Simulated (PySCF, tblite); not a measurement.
# C₃H₄: fragmentation of the cation, part 3 of 4

tblite 0.8.0 and PySCF 2.14.0. Atoms count from 0. The steps go on from the part before.

## 27. Optimising the geometry at PBE0-D3(BJ)/def2-SVP

This step treats C₃H₂+ (doublet), labelled `[C+]=C=C` (the label fixes atoms and charge, not where charge and spin sit).

What the job is given:

```
{"job": {"xc": "PBE0", "basis": "def2-SVP", "d3": "d3bj", "grid": 1, "kind": "geom"}, "charge": 1, "multiplicity": 2}
C      1.260892     0.006084    -0.015489
C      0.033355     0.004474    -0.021784
C     -1.306250    -0.007674    -0.012840
H     -1.868284     0.647255    -0.686745
H     -1.846146    -0.672463     0.669232
```

The program printed:

```text
step   0  E = -114.69682749  max force = 0.199588
step   1  E = -114.71588233  max force = 0.018101
step   2  E = -114.71447045  max force = 0.047408
step   3  E = -114.71807481  max force = 0.015599
step   4  E = -114.71850337  max force = 0.012613
step   5  E = -114.71788906  max force = 0.012439
step   6  E = -114.71880060  max force = 0.001952
step   7  E = -114.71883279  max force = 0.001028
step   8  E = -114.71883621  max force = 0.000617
step   9  E = -114.71883689  max force = 0.000123
optimisation converged
```

It took 17 s on 1 thread of Intel Xeon 6975P-C, shared host.

Step by step: (the energy doesn't fall at every step)

```tsv
step	energy from step 0 (eV)	largest force component (eV/Å)
0	0.0000	10.2632
1	-0.5185	0.9308
2	-0.4801	2.4378
3	-0.5782	0.8021
4	-0.5898	0.6486
5	-0.5731	0.6396
6	-0.5979	0.1004
7	-0.5988	0.0529
8	-0.5989	0.0317
9	-0.5989	0.0063
```

Close pairs (by a distance rule), those that changed most:

```tsv
bond	before (Å)	after (Å)	change (Å)
C0–C1	1.228	1.313	+0.086
C2–H4	1.095	1.106	+0.011
C2–H3	1.095	1.106	+0.011
C1–C2	1.340	1.330	-0.009
```

The final coordinates are the input of the step that follows.

```tsv
at the end point	value
point group (found at 0.08 Å tolerance)	Cs
rotational constants (GHz, main isotopes)	230.4, 10.636, 10.167
⟨S²⟩	0.790
```

## 28. Harmonic vibrations (C3H2+ (doublet), [C+]=C=C): PBE0-D3(BJ)/def2-SVP

What the job is given:

```
{"job": {"xc": "PBE0", "basis": "def2-SVP", "d3": "d3bj", "grid": 2, "kind": "hessian"}, "charge": 1, "multiplicity": 2}
C      1.273750     0.248231    -0.253518
C     -0.039389     0.232112    -0.247721
C     -1.294809    -0.080630     0.062642
H     -2.139298     0.413003    -0.453286
H     -1.516134    -0.836641     0.838735
```

The program printed:

```text
coarse grid: 4504 points
cycle   1  E = -114.6710656081  dE =  5.635e-01  |g| = 1.705e-01  |ddm| = 1.731e+00
cycle   2  E = -114.6919199554  dE = -2.085e-02  |g| = 8.464e-02  |ddm| = 4.471e-01
cycle   3  E = -114.6963582565  dE = -4.438e-03  |g| = 3.437e-02  |ddm| = 1.209e-01
cycle   4  E = -114.6970582696  dE = -7.000e-04  |g| = 2.925e-02  |ddm| = 6.254e-02
cycle   5  E = -114.6979512068  dE = -8.929e-04  |g| = 1.014e-02  |ddm| = 4.919e-02
cycle   6  E = -114.6985625582  dE = -6.114e-04  |g| = 9.033e-03  |ddm| = 6.396e-02
cycle   7  E = -114.6990149204  dE = -4.524e-04  |g| = 8.143e-03  |ddm| = 6.552e-02
cycle   8  E = -114.6993008038  dE = -2.859e-04  |g| = 3.910e-03  |ddm| = 6.501e-02
cycle   9  E = -114.6994193313  dE = -1.185e-04  |g| = 2.373e-03  |ddm| = 4.408e-02
cycle  10  E = -114.6994797602  dE = -6.043e-05  |g| = 1.169e-03  |ddm| = 4.029e-02
cycle  11  E = -114.6994939279  dE = -1.417e-05  |g| = 4.847e-04  |ddm| = 1.936e-02
cycle  12  E = -114.6994967833  dE = -2.855e-06  |g| = 2.119e-04  |ddm| = 1.340e-02
final grid: 44368 points
cycle  13  E = -114.7188411876  dE = -7.681e-06  |g| = 1.588e-03  |ddm| = 7.380e-03
cycle  14  E = -114.7188423753  dE = -1.188e-06  |g| = 1.147e-03  |ddm| = 3.135e-03
cycle  15  E = -114.7188430755  dE = -7.002e-07  |g| = 4.777e-04  |ddm| = 1.405e-03
cycle  16  E = -114.7188432662  dE = -1.907e-07  |g| = 1.870e-04  |ddm| = 6.441e-04
cycle  17  E = -114.7188434424  dE = -1.762e-07  |g| = 1.878e-04  |ddm| = 1.126e-03
cycle  18  E = -114.7188435418  dE = -9.939e-08  |g| = 9.335e-05  |ddm| = 8.349e-04
cycle  19  E = -114.7188436246  dE = -8.290e-08  |g| = 6.230e-05  |ddm| = 1.083e-03
cycle  20  E = -114.7188436680  dE = -4.337e-08  |g| = 3.074e-05  |ddm| = 9.888e-04
cycle  21  E = -114.7188436801  dE = -1.207e-08  |g| = 1.385e-05  |ddm| = 5.885e-04
cycle  22  E = -114.7188436820  dE = -1.895e-09  |g| = 6.979e-06  |ddm| = 2.522e-04
cycle  23  E = -114.7188436823  dE = -3.091e-10  |g| = 4.334e-06  |ddm| = 6.140e-05
cycle  24  E = -114.7188436824  dE = -1.206e-10  |g| = 2.308e-06  |ddm| = 4.884e-05
cycle  25  E = -114.7188436824  dE = -3.493e-11  |g| = 1.544e-06  |ddm| = 2.668e-05
converged SCF energy = -114.7188436824

mode    cm-1
  1     289.2
  2     316.0
  3     861.7
  4     982.5
  5    1045.3
  6    1326.1
  7    1528.4
  8    3067.5
  9    3181.4
ZPE 75.353  H(298)-E 87.845  G(298)-E 11.093 kJ/mol  S 257.43 J/(mol K)
```

Run time: 22 s. Hardware: 1 thread of Intel Xeon 6975P-C, shared host; peak memory 0.74 GiB.

Zero-point energy 75.35 kJ/mol (xTB gave 75.21).

## 29. Single point (C₃H₂+ (doublet), [C+]=C=C): wB97X-D3(BJ)/def2-TZVP

Geometry: PBE0-D3(BJ)/def2-SVP.

What the job is given:

```
{"job": {"kind": "sp", "xc": "wB97X", "basis": "def2-TZVP", "d3": "d3bj", "grid": 2}, "charge": 1, "multiplicity": 2}
C      1.273750     0.248231    -0.253518
C     -0.039389     0.232112    -0.247721
C     -1.294809    -0.080630     0.062642
H     -2.139298     0.413003    -0.453286
H     -1.516134    -0.836641     0.838735
```

The program printed:

```text
coarse grid: 4504 points
cycle   1  E = -114.9915601191  dE =  6.092e-01  |g| = 2.551e-01  |ddm| = 1.233e+00
cycle   2  E = -115.0366363853  dE = -4.508e-02  |g| = 1.222e-01  |ddm| = 3.644e-01
cycle   3  E = -115.0430733223  dE = -6.437e-03  |g| = 4.592e-02  |ddm| = 1.129e-01
cycle   4  E = -115.0444352434  dE = -1.362e-03  |g| = 1.992e-02  |ddm| = 5.912e-02
cycle   5  E = -115.0448929798  dE = -4.577e-04  |g| = 6.897e-03  |ddm| = 2.773e-02
cycle   6  E = -115.0450799337  dE = -1.870e-04  |g| = 4.390e-03  |ddm| = 1.797e-02
cycle   7  E = -115.0451770401  dE = -9.711e-05  |g| = 3.513e-03  |ddm| = 1.274e-02
cycle   8  E = -115.0452513742  dE = -7.433e-05  |g| = 2.532e-03  |ddm| = 1.237e-02
cycle   9  E = -115.0453351909  dE = -8.382e-05  |g| = 1.812e-03  |ddm| = 1.810e-02
cycle  10  E = -115.0453908162  dE = -5.563e-05  |g| = 1.111e-03  |ddm| = 1.889e-02
cycle  11  E = -115.0454121134  dE = -2.130e-05  |g| = 5.899e-04  |ddm| = 1.394e-02
cycle  12  E = -115.0454172324  dE = -5.119e-06  |g| = 3.315e-04  |ddm| = 7.200e-03
final grid: 44368 points
cycle  13  E = -115.0368382980  dE = -1.435e-05  |g| = 9.062e-04  |ddm| = 2.492e-02
cycle  14  E = -115.0368389094  dE = -6.114e-07  |g| = 5.093e-04  |ddm| = 1.579e-03
cycle  15  E = -115.0368391620  dE = -2.526e-07  |g| = 2.777e-04  |ddm| = 4.996e-04
cycle  16  E = -115.0368393694  dE = -2.074e-07  |g| = 1.938e-04  |ddm| = 4.554e-04
cycle  17  E = -115.0368395711  dE = -2.017e-07  |g| = 1.606e-04  |ddm| = 5.428e-04
cycle  18  E = -115.0368398978  dE = -3.267e-07  |g| = 1.228e-04  |ddm| = 1.136e-03
cycle  19  E = -115.0368401093  dE = -2.114e-07  |g| = 5.974e-05  |ddm| = 1.270e-03
cycle  20  E = -115.0368401657  dE = -5.641e-08  |g| = 3.410e-05  |ddm| = 7.412e-04
cycle  21  E = -115.0368401777  dE = -1.207e-08  |g| = 2.405e-05  |ddm| = 2.646e-04
cycle  22  E = -115.0368401843  dE = -6.557e-09  |g| = 1.739e-05  |ddm| = 1.694e-04
converged SCF energy = -115.0368401843
```

Run time: 4 s. Hardware: 1 thread of Intel Xeon 6975P-C, shared host.

## 30. Optimising the geometry with GFN2-xTB

This step treats C₃H+.

What the job is given:

```
{"job": {"kind": "relax", "xc": "GFN2-xTB", "basis": "xTB"}, "charge": 1, "multiplicity": 1}
C      1.184300     0.305400     0.264900
C     -0.058400     0.155100     0.103400
C     -1.356800    -0.041500    -0.027200
H      2.235700     0.471600     0.376000
```

The program printed:

```text
step      E/eV     max force
  0    -166.13159    1.805
  1    -166.13414    1.952
  2    -166.14775    0.911
  3    -166.15118    0.290
  4    -166.15224    0.095
  5    -166.15251    0.083
  6    -166.15300    0.075
  7    -166.15310    0.042
  8    -166.15313    0.017
  9    -166.15314    0.006
```

The steps of the relaxation:

```tsv
step	energy from step 0 (eV)	largest force (eV/Å)
0	0.0000	1.8047
1	-0.0026	1.9519
2	-0.0162	0.9111
3	-0.0196	0.2902
4	-0.0207	0.0955
5	-0.0209	0.0835
6	-0.0214	0.0755
7	-0.0215	0.0420
8	-0.0215	0.0165
9	-0.0216	0.0062
```

Close pairs (by a distance rule), those that changed most:

```tsv
bond	before (Å)	after (Å)	change (Å)
C0–H3	1.070	1.086	+0.016
C0–C1	1.262	1.247	-0.015
C1–C2	1.320	1.307	-0.013
```

The final coordinates are the input of the step that follows.

## 31. Harmonic vibrations with GFN2-xTB

What the job is given:

```
{"job": {"kind": "ir", "xc": "GFN2-xTB", "basis": "xTB"}, "charge": 1, "multiplicity": 1}
C      1.169118     0.317248     0.253593
C     -0.057821     0.145410     0.111488
C     -1.344214    -0.037686    -0.028005
H      2.237686     0.465691     0.380019
```

The program printed:

```text
mode    cm-1     km/mol
  1     204.0      0.03
  2     204.0      0.03
  3     696.8     25.11
  4     696.8     25.11
  5    1296.6      0.49
  6    2120.5    317.25
  7    2990.2    295.91
ZPE 49.101  H(298)-E 61.318  G(298)-E -8.723 kJ/mol  S 234.92 J/(mol K)
```

Which atoms move in the most intense modes:

```tsv
cm⁻¹	km/mol	atoms
697	25.1	H3 71 %, C0 23 %
697	25.1	H3 71 %, C0 23 %
1297	0.5	C2 57 %, C0 37 %
2120	317.2	C1 65 %, C0 17 %, C2 10 %
2990	295.9	H3 85 %, C0 14 %
```

## 32. Relaxing the molecule at PBE0-D3(BJ)/def2-SVP

This step treats C3H+.

What the job is given:

```
{"job": {"xc": "PBE0", "basis": "def2-SVP", "d3": "d3bj", "grid": 1, "kind": "geom"}, "charge": 1, "multiplicity": 1}
C      1.169118     0.317248     0.253593
C     -0.057821     0.145410     0.111488
C     -1.344214    -0.037686    -0.028005
H      2.237686     0.465691     0.380019
```

The program printed:

```text
step   0  E = -114.09536263  max force = 0.059766
step   1  E = -114.09719962  max force = 0.007190
step   2  E = -114.09657866  max force = 0.005655
step   3  E = -114.09699634  max force = 0.003469
step   4  E = -114.09712897  max force = 0.002591
step   5  E = -114.09720178  max force = 0.001084
step   6  E = -114.09722818  max force = 0.000526
step   7  E = -114.09723316  max force = 0.001397
step   8  E = -114.09723295  max force = 0.000309
optimisation converged
```

Wall time 3.5 s (1 thread of Intel Xeon 6975P-C, shared host).

The steps of the relaxation: (the energy doesn't fall at every step)

```tsv
step	energy from step 0 (eV)	largest force component (eV/Å)
0	0.0000	3.0733
1	-0.0500	0.3697
2	-0.0331	0.2908
3	-0.0445	0.1784
4	-0.0481	0.1332
5	-0.0500	0.0557
6	-0.0508	0.0270
7	-0.0509	0.0718
8	-0.0509	0.0159
```

Close pairs (by a distance rule), those that changed most:

```tsv
bond	before (Å)	after (Å)	change (Å)
C1–C2	1.307	1.346	+0.039
C0–H3	1.086	1.095	+0.009
C0–C1	1.247	1.239	-0.008
```

The final coordinates are the input of the step that follows.

```tsv
at the end point	value
point group (found at 0.08 Å tolerance)	Cinfv
rotational constants (GHz, main isotopes)	11.073, 11.073
```

## 33. Harmonic vibrations (C3H+, multiplicity 1): PBE0-D3(BJ)/def2-SVP

What the job is given:

```
{"job": {"xc": "PBE0", "basis": "def2-SVP", "d3": "d3bj", "grid": 2, "kind": "hessian"}, "charge": 1, "multiplicity": 1}
C      1.168150     0.309892     0.264246
C     -0.050381     0.147978     0.106701
C     -1.372329    -0.041881    -0.063422
H      2.244257     0.455925     0.402798
```

The program printed:

```text
coarse grid: 3880 points
cycle   1  E = -114.0424081150  dE =  6.143e-01  |g| = 3.356e-01  |ddm| = 2.358e+00
cycle   2  E = -114.0477714741  dE = -5.363e-03  |g| = 3.387e-01  |ddm| = 6.919e-01
cycle   3  E = -114.0705593682  dE = -2.279e-02  |g| = 1.444e-01  |ddm| = 3.962e-01
cycle   4  E = -114.0740995247  dE = -3.540e-03  |g| = 8.798e-02  |ddm| = 1.569e-01
cycle   5  E = -114.0766069359  dE = -2.507e-03  |g| = 5.766e-03  |ddm| = 6.968e-02
cycle   6  E = -114.0766183919  dE = -1.146e-05  |g| = 9.578e-04  |ddm| = 8.313e-03
cycle   7  E = -114.0766187116  dE = -3.198e-07  |g| = 9.557e-05  |ddm| = 1.394e-03
final grid: 39000 points
cycle   8  E = -114.0972337371  dE = -6.973e-06  |g| = 1.599e-03  |ddm| = 1.208e-02
cycle   9  E = -114.0972335365  dE =  2.006e-07  |g| = 1.867e-03  |ddm| = 4.027e-03
cycle  10  E = -114.0972337872  dE = -2.508e-07  |g| = 1.512e-03  |ddm| = 2.276e-03
cycle  11  E = -114.0972345207  dE = -7.335e-07  |g| = 7.892e-05  |ddm| = 1.219e-03
cycle  12  E = -114.0972345224  dE = -1.676e-09  |g| = 3.291e-05  |ddm| = 1.064e-04
cycle  13  E = -114.0972345227  dE = -2.810e-10  |g| = 1.675e-06  |ddm| = 3.017e-05
cycle  14  E = -114.0972345227  dE = -7.674e-13  |g| = 1.659e-07  |ddm| = 2.222e-06
converged SCF energy = -114.0972345227

mode    cm-1
  1     189.7
  2     189.7
  3     844.4
  4     844.4
  5    1229.8
  6    2209.1
  7    3320.1
ZPE 52.798  H(298)-E 64.894  G(298)-E -5.204 kJ/mol  S 235.11 J/(mol K)
```

It took 7.6 s on 1 thread of Intel Xeon 6975P-C, shared host; peak memory 0.68 GiB.

Zero-point energy 52.80 kJ/mol (xTB gave 49.10).

## 34. Single point (C₃H+, multiplicity 1): wB97X-D3(BJ)/def2-TZVP

Geometry: PBE0-D3(BJ)/def2-SVP.

What the job is given:

```
{"job": {"kind": "sp", "xc": "wB97X", "basis": "def2-TZVP", "d3": "d3bj", "grid": 2}, "charge": 1, "multiplicity": 1}
C      1.168150     0.309892     0.264246
C     -0.050381     0.147978     0.106701
C     -1.372329    -0.041881    -0.063422
H      2.244257     0.455925     0.402798
```

The program printed:

```text
coarse grid: 3880 points
cycle   1  E = -114.3710650049  dE =  6.268e-01  |g| = 3.912e-01  |ddm| = 1.942e+00
cycle   2  E = -114.4108174300  dE = -3.975e-02  |g| = 2.306e-01  |ddm| = 7.512e-01
cycle   3  E = -114.4186067294  dE = -7.789e-03  |g| = 1.184e-01  |ddm| = 2.330e-01
cycle   4  E = -114.4220400964  dE = -3.433e-03  |g| = 3.453e-02  |ddm| = 1.014e-01
cycle   5  E = -114.4223458849  dE = -3.058e-04  |g| = 1.051e-02  |ddm| = 5.214e-02
cycle   6  E = -114.4223792825  dE = -3.340e-05  |g| = 1.656e-03  |ddm| = 1.864e-02
cycle   7  E = -114.4223805321  dE = -1.250e-06  |g| = 4.189e-04  |ddm| = 5.728e-03
final grid: 39000 points
cycle   8  E = -114.4144696651  dE = -1.430e-05  |g| = 1.348e-03  |ddm| = 6.726e-02
cycle   9  E = -114.4144699780  dE = -3.129e-07  |g| = 8.845e-04  |ddm| = 3.521e-03
cycle  10  E = -114.4144701138  dE = -1.359e-07  |g| = 4.418e-04  |ddm| = 7.611e-04
cycle  11  E = -114.4144701625  dE = -4.863e-08  |g| = 1.784e-04  |ddm| = 3.998e-04
cycle  12  E = -114.4144701712  dE = -8.710e-09  |g| = 2.288e-05  |ddm| = 1.440e-04
converged SCF energy = -114.4144701712
```

It took 1.2 s on 1 thread of Intel Xeon 6975P-C, shared host.

## 35. Relaxing the molecule with GFN2-xTB

This step treats C₃H+ (triplet).

What the job is given:

```
{"job": {"kind": "relax", "xc": "GFN2-xTB", "basis": "xTB"}, "charge": 1, "multiplicity": 3}
C      1.184400     0.303800     0.259000
C     -0.061100     0.156600     0.083700
C     -1.354900    -0.049500    -0.060200
H      2.241800     0.470500     0.382200
```

The program printed:

```text
step      E/eV     max force
  0    -164.78649    3.348
  1    -164.84187    3.214
  2    -164.88120    0.866
  3    -164.88610    0.346
  4    -164.88773    0.162
  5    -164.88821    0.079
  6    -164.88850    0.064
  7    -164.88871    0.066
  8    -164.88893    0.048
  9    -164.88898    0.016
 10    -164.88899    0.002
```

Step by step:

```tsv
step	energy from step 0 (eV)	largest force (eV/Å)
0	0.0000	3.3483
1	-0.0554	3.2138
2	-0.0947	0.8659
3	-0.0996	0.3456
4	-0.1012	0.1621
5	-0.1017	0.0787
6	-0.1020	0.0642
7	-0.1022	0.0664
8	-0.1024	0.0475
9	-0.1025	0.0162
10	-0.1025	0.0022
```

Distances of close pairs at the start and the end, largest changes first:

```tsv
bond	before (Å)	after (Å)	change (Å)
C1–C2	1.318	1.262	-0.056
C0–H3	1.078	1.080	+0.003
C0–C1	1.266	1.267	+0.000
```

The final coordinates are the input of the step that follows.

## 36. Harmonic vibrations with GFN2-xTB

What the job is given:

```
{"job": {"kind": "ir", "xc": "GFN2-xTB", "basis": "xTB"}, "charge": 1, "multiplicity": 3}
C      1.169425     0.314836     0.248922
C     -0.075168     0.138290     0.093736
C     -1.315026    -0.037064    -0.060567
H      2.230934     0.465397     0.382524
```

The program printed:

```text
mode    cm-1     km/mol
  1     354.6      8.21
  2     354.7      8.21
  3     563.2     65.63
  4     563.3     65.63
  5    1353.6      4.12
  6    1957.8    106.50
  7    3020.6    470.72
ZPE 48.855  H(298)-E 60.379  G(298)-E -10.479 kJ/mol  S 237.66 J/(mol K)
```

Which atoms move in the most intense modes:

```tsv
cm⁻¹	km/mol	atoms
355	8.2	C1 66 %, C2 19 %
355	8.2	C1 66 %, C2 19 %
563	65.6	H3 80 %, C0 19 %
563	65.6	H3 80 %, C0 19 %
1354	4.1	C2 48 %, C0 46 %
1958	106.5	C1 67 %, C2 19 %, C0 11 %
3021	470.7	H3 88 %, C0 11 %
```

## 37. Geometry optimisation at PBE0-D3(BJ)/def2-SVP

This step treats C3H+ (triplet).

What the job is given:

```
{"job": {"xc": "PBE0", "basis": "def2-SVP", "d3": "d3bj", "grid": 1, "kind": "geom"}, "charge": 1, "multiplicity": 3}
C      1.169425     0.314836     0.248922
C     -0.075168     0.138290     0.093736
C     -1.315026    -0.037064    -0.060567
H      2.230934     0.465397     0.382524
```

The program printed:

```text
step   0  E = -114.05463288  max force = 0.027737
step   1  E = -114.05524952  max force = 0.002754
step   2  E = -114.05525475  max force = 0.000443
optimisation converged
```

Run time: 2.2 s. Hardware: 1 thread of Intel Xeon 6975P-C, shared host.

Relaxation path:

```tsv
step	energy from step 0 (eV)	largest force component (eV/Å)
0	0.0000	1.4263
1	-0.0168	0.1416
2	-0.0169	0.0228
```

Distances of close pairs at the start and the end, largest changes first:

```tsv
bond	before (Å)	after (Å)	change (Å)
C1–C2	1.262	1.283	+0.021
C0–H3	1.080	1.090	+0.010
C0–C1	1.267	1.265	-0.001
```

The next job starts from the end point, and lists it.

```tsv
at the end point	value
point group (found at 0.08 Å tolerance)	Cinfv
rotational constants (GHz, main isotopes)	11.374, 11.374
⟨S²⟩	2.118
```

## 38. Harmonic vibrations (C3H+ (triplet)): PBE0-D3(BJ)/def2-SVP

What the job is given:

```
{"job": {"xc": "PBE0", "basis": "def2-SVP", "d3": "d3bj", "grid": 2, "kind": "hessian"}, "charge": 1, "multiplicity": 3}
C      1.170760     0.312496     0.248927
C     -0.073103     0.139383     0.094113
C     -1.334187    -0.036847    -0.063206
H      2.242111     0.462671     0.383171
```

The program printed:

```text
coarse grid: 3880 points
cycle   1  E = -113.9689725893  dE =  7.340e-01  |g| = 2.821e-01  |ddm| = 1.764e+00
cycle   2  E = -113.8482086570  dE =  1.208e-01  |g| = 5.587e-01  |ddm| = 7.968e-01
cycle   3  E = -114.0149392625  dE = -1.667e-01  |g| = 1.719e-01  |ddm| = 5.076e-01
cycle   4  E = -114.0312742970  dE = -1.634e-02  |g| = 6.262e-02  |ddm| = 1.772e-01
cycle   5  E = -114.0339988203  dE = -2.725e-03  |g| = 2.156e-02  |ddm| = 7.118e-02
cycle   6  E = -114.0346937551  dE = -6.949e-04  |g| = 7.420e-03  |ddm| = 3.650e-02
cycle   7  E = -114.0350110561  dE = -3.173e-04  |g| = 4.211e-03  |ddm| = 3.307e-02
cycle   8  E = -114.0351356275  dE = -1.246e-04  |g| = 2.457e-03  |ddm| = 2.237e-02
cycle   9  E = -114.0351927827  dE = -5.716e-05  |g| = 8.033e-04  |ddm| = 2.218e-02
cycle  10  E = -114.0351960422  dE = -3.260e-06  |g| = 1.577e-04  |ddm| = 5.697e-03
final grid: 39000 points
cycle  11  E = -114.0552535687  dE = -6.100e-06  |g| = 1.546e-03  |ddm| = 7.156e-03
cycle  12  E = -114.0552501262  dE =  3.443e-06  |g| = 2.881e-03  |ddm| = 3.758e-03
cycle  13  E = -114.0552550548  dE = -4.929e-06  |g| = 6.114e-04  |ddm| = 2.589e-03
cycle  14  E = -114.0552553346  dE = -2.798e-07  |g| = 2.121e-04  |ddm| = 6.553e-04
cycle  15  E = -114.0552554027  dE = -6.808e-08  |g| = 1.195e-04  |ddm| = 3.062e-04
cycle  16  E = -114.0552554945  dE = -9.183e-08  |g| = 4.841e-05  |ddm| = 6.688e-04
cycle  17  E = -114.0552555176  dE = -2.310e-08  |g| = 1.446e-05  |ddm| = 4.503e-04
cycle  18  E = -114.0552555189  dE = -1.248e-09  |g| = 4.774e-06  |ddm| = 1.001e-04
cycle  19  E = -114.0552555189  dE = -8.291e-11  |g| = 1.051e-06  |ddm| = 2.486e-05
converged SCF energy = -114.0552555189

mode    cm-1
  1     309.6
  2     381.4
  3     424.3
  4     894.4
  5    1324.4
  6    1950.1
  7    3339.8
ZPE 51.583  H(298)-E 63.118  G(298)-E -7.900 kJ/mol  S 238.19 J/(mol K)
```

It took 14 s on 1 thread of Intel Xeon 6975P-C, shared host; peak memory 0.68 GiB.

Zero-point energy 51.58 kJ/mol (xTB gave 48.85).

## 39. Single point (C₃H+ (triplet)): wB97X-D3(BJ)/def2-TZVP

Geometry: PBE0-D3(BJ)/def2-SVP.

What the job is given:

```
{"job": {"kind": "sp", "xc": "wB97X", "basis": "def2-TZVP", "d3": "d3bj", "grid": 2}, "charge": 1, "multiplicity": 3}
C      1.170760     0.312496     0.248927
C     -0.073103     0.139383     0.094113
C     -1.334187    -0.036847    -0.063206
H      2.242111     0.462671     0.383171
```

The program printed:

```text
coarse grid: 3880 points
cycle   1  E = -114.2790251996  dE =  7.755e-01  |g| = 3.001e-01  |ddm| = 1.417e+00
cycle   2  E = -114.3369321875  dE = -5.791e-02  |g| = 2.003e-01  |ddm| = 6.235e-01
cycle   3  E = -114.3540483584  dE = -1.712e-02  |g| = 9.968e-02  |ddm| = 1.758e-01
cycle   4  E = -114.3602733155  dE = -6.225e-03  |g| = 3.209e-02  |ddm| = 9.388e-02
cycle   5  E = -114.3617693221  dE = -1.496e-03  |g| = 1.634e-02  |ddm| = 5.594e-02
cycle   6  E = -114.3621708774  dE = -4.016e-04  |g| = 8.744e-03  |ddm| = 1.842e-02
cycle   7  E = -114.3624871002  dE = -3.162e-04  |g| = 4.956e-03  |ddm| = 1.995e-02
cycle   8  E = -114.3626665536  dE = -1.795e-04  |g| = 3.726e-03  |ddm| = 1.544e-02
cycle   9  E = -114.3628673272  dE = -2.008e-04  |g| = 1.855e-03  |ddm| = 2.587e-02
cycle  10  E = -114.3629125417  dE = -4.521e-05  |g| = 5.358e-04  |ddm| = 1.583e-02
cycle  11  E = -114.3629141980  dE = -1.656e-06  |g| = 2.097e-04  |ddm| = 2.471e-03
final grid: 39000 points
cycle  12  E = -114.3555869695  dE = -1.207e-05  |g| = 9.238e-04  |ddm| = 3.842e-02
cycle  13  E = -114.3555872389  dE = -2.694e-07  |g| = 8.106e-04  |ddm| = 1.806e-03
cycle  14  E = -114.3555876117  dE = -3.728e-07  |g| = 2.612e-04  |ddm| = 6.037e-04
cycle  15  E = -114.3555876990  dE = -8.733e-08  |g| = 8.982e-05  |ddm| = 3.099e-04
cycle  16  E = -114.3555877253  dE = -2.632e-08  |g| = 5.964e-05  |ddm| = 1.700e-04
cycle  17  E = -114.3555877353  dE = -9.941e-09  |g| = 2.766e-05  |ddm| = 1.110e-04
converged SCF energy = -114.3555877353
```

Wall time 2.3 s (1 thread of Intel Xeon 6975P-C, shared host).

(Continued in part 4 of 4.)
